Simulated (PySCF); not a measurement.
# fluorogermane (GeH3F): NMR shifts and spin-spin couplings

Aim: predict the NMR shifts and spin-spin couplings of fluorogermane (GeH3F) (`[F][GeH3]`).

Computed with PySCF 2.14.0, with density-fitted response routines of our own, on a single molecule in the gas phase. Atoms count from 0, in the outputs and in this text.

### 1 The molecule as given

5 atoms, charge 0, multiplicity 1; geometry from: GFN2-xTB.

Bonds of the start (Å): F0–Ge1 1.73, Ge1–H2 1.49, Ge1–H3 1.49, Ge1–H4 1.49.

### 2 NMR shieldings: PBE0/pcSseg-1

The job: settings as JSON, then the geometry in Å.

```
{"job": {"kind": "nmr", "xc": "PBE0", "basis": "pcSseg-1"}, "charge": 0, "multiplicity": 1}
F      1.573341    -0.119533     0.243893
Ge    -0.135152     0.011047    -0.025174
H     -0.724940    -0.441908     1.269648
H     -0.328802     1.460406    -0.327732
H     -0.375824    -0.907159    -1.177821
```

Level: GIAO PBE0/pcSseg-1 NMR shielding, non-relativistic, gas phase.

**Question.** This job is followed by: B3LYP/pcJ-1 Ge:pcSseg-1 indirect spin-spin coupling, non-relativistic, gas phase. Predict these results of the whole session: 1H shifts against TMS (PBE0/pcSseg-1, means over atoms taken as alike); 19F shifts against CFCl3 (PBE0/pcSseg-1); 73Ge shifts against GeMe4 (PBE0/pcSseg-1); largest coupling of the table (B3LYP/pcSseg-1+pcJ-1).

The runs gave:

```
                                                              quantity                   value
1H shifts against TMS (PBE0/pcSseg-1, means over atoms taken as alike)                5.29 ppm
                              19F shifts against CFCl3 (PBE0/pcSseg-1)              -285.4 ppm
                             73Ge shifts against GeMe4 (PBE0/pcSseg-1)                 -17 ppm
                  largest coupling of the table (B3LYP/pcSseg-1+pcJ-1)  2J(F,H) F0–H2, 36.4 Hz
```

What this shows: At PBE0/pcSseg-1: The widest tensor belongs to Ge1: span 361 ppm, with a paramagnetic part of -1407 ppm. Of the pairs tabulated at B3LYP/pcSseg-1+pcJ-1, F0–H2 (mean over like pairs) couples most strongly (36.4 Hz; Fermi contact 37.9 Hz). Spin-orbit coupling is left out, which matters for shieldings and couplings at and beside the heavy atoms.

**Sources of the measured values.**

Vibrational spectroscopy of the gas gives all six fundamentals of this C₃ᵥ molecule, here as compiled values. The Ge–H stretches lie at 2120.6 cm⁻¹ (ν₁, a₁) and 2131.8 cm⁻¹ (ν₄, e) [1]. The GeH₃ deformations follow at 859.0 cm⁻¹ (ν₂, a₁) and 874.2 cm⁻¹ (ν₅, e), the Ge–F stretch at 689.1 cm⁻¹ (ν₃, a₁) and the GeH₃ rock at 642.5 cm⁻¹ (ν₆, e) [1]. These are observed fundamentals, so they include anharmonicity. It matters most for the Ge–H stretches, where harmonic wavenumbers lie higher by very roughly 70 cm⁻¹.

Microwave and infrared spectroscopy together give a Ge–F bond length of 1.732 Å in the gas, also a compiled value [2]. Zero-point motion generally makes a bond length derived from rotational constants slightly longer than the equilibrium one, here by perhaps a few thousandths of an ångström.

Photoelectron spectroscopy of the gas gives a compiled vertical ionisation energy of 12.3 eV for the 2e orbital [3]. The label counts valence orbitals only, since an all-electron numbering would also include e orbitals of the germanium core. The matching calculated quantity is the energy difference between cation and neutral molecule, both at the neutral geometry; an adiabatic value would also include the relaxation of the cation.

Sources

[1] a printed reference work, on vibrational frequencies of small polyatomic molecules
[2] a printed reference work, on gas-phase molecular structures, bond lengths and angles
[3] a printed reference work, on photoelectron ionization energies of small inorganic molecules

Timing: of two timed runs behind this (inputs of 5 atoms), the shorter took 2.8 s of wall time and the longer 4 s, on one thread (processor not recorded). Of these: PBE0/pcSseg-1 NMR shielding, 2.8 s.
